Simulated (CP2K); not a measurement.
**PM6 run of SiCl4 (SMILES Cl[Si](Cl)(Cl)Cl)**

Aim: the vertical ionisation energy of SiCl4 at PM6, from 2 runs. 

Program for the calculation: CP2K 2026.2.

4 further runs of the same task are left out: 4 that didn't finish.

**What is known from experiment.**

Silicon tetrachloride is a tetrahedral molecule, described here mainly in the gas phase by values compiled in reference works, which serve for orientation rather than as fine tests. The Si–Cl bond length is 202.0 pm [5].

Photoelectron spectroscopy of the valence shell gives an adiabatic ionisation energy of 11.79 ± 0.01 eV for the 1t₁ orbital [1]. The vertical value for the same orbital is 12.12 ± 0.02 eV [1], which is 0.33 eV higher, so the two should not be interchanged in a comparison. Further vertical energies include 13.03 ± 0.03 eV for 3t₂, 15.27 ± 0.01 eV for 2t₂ and 18.10 ± 0.02 eV for 2a₁ [1].

In the core region, the Si 2p binding energy of the gas is 110.3 eV, also from photoelectron spectroscopy [7]. Spin–orbit coupling, absent from a scalar-relativistic calculation, places 2p₃/₂ roughly 0.2 eV below the weighted mean of the Si 2p level and 2p₁/₂ roughly 0.4 eV above it.

The compiled vibrational frequencies, which probably come from Raman spectra of the liquid, are 150 cm⁻¹ for the doubly degenerate bend, 221 cm⁻¹ for the triply degenerate bend and 424 cm⁻¹ for the symmetric stretch [8]. For the triply degenerate stretch the same compilation gives 608 cm⁻¹ [8], an older value that is low beside the usual gas-phase one near 620 cm⁻¹.

The enthalpy of formation of the gas from the elements is tabulated as −657.0 kJ/mol [2] and as −662.75 kJ/mol [3], a difference of 5.75 kJ/mol. An older compiled value at 298.15 K, −150 ± 1 kcal/mol [4], is about 30 to 35 kJ/mol less negative than these, well outside its stated uncertainty, and is doubtful.

The tabulated mean Si–Cl bond energy is 381 kJ/mol [6], which is low beside the mean of roughly 400 kJ/mol that follows from the first two formation enthalpies above. It is also well below the energy needed to remove the first chlorine atom from SiCl₄ and is not to be compared with a calculated first dissociation energy.

Sources

[1] a printed reference work, on photoelectron ionization energies of small inorganic molecules
[2] a printed reference work, on standard thermodynamic data of inorganic and organic substances
[3] a printed reference work, on thermochemical and exergy tables of inorganic chemicals
[4] a printed reference work, on thermodynamic tables of gaseous halides and elements
[5] a printed reference work, on bond lengths and angles of period 3 molecules
[6] a printed reference work, on properties and production of silicon halides
[7] a printed reference work, on core-level binding energies from photoelectron spectroscopy
[8] a printed reference work, on molecular constants of gaseous chlorine compounds

This is context; the session makes no direct comparison.

### Step 1. The structure to begin with

The species is SiCl4 (5 atoms), meant as a singlet with charge 0. As SMILES, `Cl[Si](Cl)(Cl)Cl`. Geometry: relaxed at PBE0-D4/def2-TZVP.

Bond lengths: Cl1–Si2 2.021 Å, Si2–Cl3 2.022 Å, Si2–Cl4 2.022 Å, Si2–Cl5 2.021 Å. Angles: Cl1–Si2–Cl3 109.5°, Cl1–Si2–Cl4 109.5°, Cl1–Si2–Cl5 109.5°, Cl3–Si2–Cl4 109.5°, Cl3–Si2–Cl5 109.5°, Cl4–Si2–Cl5 109.5°.

### Step 2. A single-point energy at PM6

qs.inp reads:

```
&FORCE_EVAL
  METHOD QUICKSTEP
  &DFT
    CHARGE 0
    MULTIPLICITY 1
    ! Quickstep
    &QS
      METHOD PM6
      EPS_DEFAULT 1.0E-10
      &SE
        &COULOMB
          CUTOFF [angstrom] 50
          RC_RANGE [angstrom] 0
        &END COULOMB
        &EXCHANGE
          CUTOFF [angstrom] 50
          RC_RANGE [angstrom] 0
        &END EXCHANGE
      &END SE
    &END QS
    ! cluster boundary conditions
    &POISSON
      PERIODIC NONE
      POISSON_SOLVER ANALYTIC
    &END POISSON
    ! SCF settings
    &SCF
      SCF_GUESS ATOMIC
      EPS_SCF 1.0E-06
      MAX_SCF 40
      &OT ON
        MINIMIZER DIIS
        PRECONDITIONER FULL_ALL
      &END OT
      &OUTER_SCF
        EPS_SCF 1.0E-06
        MAX_SCF 5
      &END OUTER_SCF
    &END SCF
    ! extra output
    &PRINT
      &MOMENTS
        PERIODIC F
        REFERENCE COM
        MAX_MOMENT 1
      &END MOMENTS
      &MO_CUBES
        NLUMO 1
        NHOMO -1
        WRITE_CUBE F
      &END MO_CUBES
      &HIRSHFELD OFF
      &END HIRSHFELD
    &END PRINT
  &END DFT
  &SUBSYS
    &CELL
      ABC [angstrom] 18.9 19.1 19.2
      PERIODIC NONE
    &END CELL
    &COORD
      Cl    -0.962600    -0.087600     1.762300
      Si     0.010000    -0.014700    -0.008300
      Cl     1.655400    -1.185900     0.078100
      Cl    -1.212100    -0.676900    -1.476100
      Cl     0.559300     1.891400    -0.397500
    &END COORD
    &TOPOLOGY
      &CENTER_COORDINATES
      &END CENTER_COORDINATES
    &END TOPOLOGY
  &END SUBSYS
&END FORCE_EVAL

&GLOBAL
  PROJECT qs
  RUN_TYPE ENERGY
  PRINT_LEVEL MEDIUM
&END GLOBAL
```

The run is started by

```sh
$ OMP_NUM_THREADS=1 cp2k.psmp qs.inp > qs.out
```

Output:

```text
CP2K| version string:                                       CP2K version 2026.2
[...]
 GLOBAL| Method name                                                        CP2K
[...]
 GLOBAL| Run type                                                         ENERGY
[...]
                             - Atoms:                                          5
[...]
                             - Spherical basis functions:                     45
[...]
 Number of electrons:                                                         32
[...]
     1 OT DIIS     0.15E+00    0.0     0.16218622       -37.9783669291 -3.80E+01
[...]
    40 OT DIIS     0.15E+00    0.0     0.00000090       -40.2878663950 -8.42E-11
  *** SCF run converged in    40 steps ***
  Core-core repulsion energy [eV]:                           1775.93829409712794
  Core Hamiltonian energy [eV]:                             -1733.80466934345986
  Two-electron integral energy [eV]:                        -2276.84444398098594
  Electronic energy [eV]:                                   -2872.22689133395306
  Total energy [eV]:                                        -1096.28859723682490
  Atomic reference energy [eV]:                              1089.79450751530226
  Heat of formation [kcal/mol]:                              -149.75727851306138
[...]
 SE_DIPOLE| Moment [Debye]          0.00013443      -0.00034349      -0.00023845
 SE_DIPOLE| Derivative [a.u.]       0.00000000       0.00000000       0.00000000
 *** WARNING in qs_scf_post_se.F:140 :: Printing of MO cube files not ***
 *** implemented for Semi-Empirical method.                           ***
 ENERGY| Total FORCE_EVAL ( QS ) energy [hartree]            -40.287866395030321
[...]
```

Wall time 0.6 s (1 thread of Arm Neoverse V1, shared host).

### Step 3. The doublet cation at the same level

gas.inp reads:

```
&GLOBAL
  PROJECT gas
  RUN_TYPE ENERGY
  PRINT_LEVEL MEDIUM
&END GLOBAL
&FORCE_EVAL
  METHOD QS
  &DFT
    CHARGE 1
    MULTIPLICITY 2
    UKS T
    &QS
      METHOD PM6
      EPS_DEFAULT 1.0E-10
      &SE
        &COULOMB
          CUTOFF [angstrom] 50
          RC_RANGE [angstrom] 0
        &END COULOMB
        &EXCHANGE
          CUTOFF [angstrom] 50
          RC_RANGE [angstrom] 0
        &END EXCHANGE
      &END SE
    &END QS
    &POISSON
      PERIODIC NONE
      POISSON_SOLVER ANALYTIC
    &END POISSON
    &SCF
      SCF_GUESS ATOMIC
      EPS_SCF 1.0E-06
      MAX_SCF 40
      &OT ON
        MINIMIZER DIIS
        PRECONDITIONER FULL_ALL
      &END OT
      &OUTER_SCF
        EPS_SCF 1.0E-06
        MAX_SCF 5
      &END OUTER_SCF
    &END SCF
    &PRINT
      &MOMENTS
        PERIODIC F
        REFERENCE COM
        MAX_MOMENT 1
      &END MOMENTS
      &MO_CUBES
        NLUMO 1
        NHOMO -1
        WRITE_CUBE F
      &END MO_CUBES
      &HIRSHFELD OFF
      &END HIRSHFELD
    &END PRINT
  &END DFT
  &SUBSYS
    &CELL
      ABC [angstrom] 18.9 19.1 19.2
      PERIODIC NONE
    &END CELL
    &COORD
      Cl    -0.962600    -0.087600     1.762300
      Si     0.010000    -0.014700    -0.008300
      Cl     1.655400    -1.185900     0.078100
      Cl    -1.212100    -0.676900    -1.476100
      Cl     0.559300     1.891400    -0.397500
    &END COORD
    &TOPOLOGY
      &CENTER_COORDINATES
      &END CENTER_COORDINATES
    &END TOPOLOGY
  &END SUBSYS
&END FORCE_EVAL
```

The run is started by

```sh
$ OMP_NUM_THREADS=1 cp2k.psmp gas.inp > gas.out
```

Output:

```text
CP2K| version string:                                       CP2K version 2026.2
[...]
 GLOBAL| Method name                                                        CP2K
[...]
 GLOBAL| Run type                                                         ENERGY
[...]
                             - Atoms:                                          5
[...]
                             - Spherical basis functions:                     45
[...]
 Number of electrons:                                                         16
[...]
     1 OT DIIS     0.15E+00    0.0     0.08381635       -37.3990757694 -3.74E+01
[...]
    34 OT DIIS     0.15E+00    0.0     0.00000097       -39.8673352167 -1.99E-08
  *** SCF run converged in    34 steps ***
  Core-core repulsion energy [eV]:                           1775.93829409712794
  Core Hamiltonian energy [eV]:                             -1680.76581370418876
  Two-electron integral energy [eV]:                        -2360.03568462456087
  Electronic energy [eV]:                                   -2860.78365601646919
  Total energy [eV]:                                        -1084.84536191934103
  Atomic reference energy [eV]:                              1089.79450751530226
  Heat of formation [kcal/mol]:                               114.13001778519150
[...]
 SE_DIPOLE| Moment [Debye]         -0.78308241       1.39584492      -2.11913231
 SE_DIPOLE| Derivative [a.u.]       0.00000000       0.00000000       0.00000000
 *** WARNING in qs_scf_post_se.F:140 :: Printing of MO cube files not ***
 *** implemented for Semi-Empirical method.                           ***
 ENERGY| Total FORCE_EVAL ( QS ) energy [hartree]            -39.867335216689433
[...]
```

Run time: 1.5 s. Hardware: 1 thread of Arm Neoverse V1, shared host.

### Step 4. Results

Level: PM6.

| quantity | value |
| --- | --- |
| singlet SiCl4: total energy | -40.28787 Eh |
| singlet SiCl4: dipole moment | 0.00 D |
| singlet SiCl4: heat of formation | -149.8 kcal/mol |
| doublet cation: total energy | -39.86734 Eh |
| doublet cation: heat of formation | 114.1 kcal/mol |
| vertical ionisation energy (to the doublet cation) | 11.443 eV |

**Reading.** Removing an electron at fixed nuclei costs 11.44 eV (1104 kJ/mol).
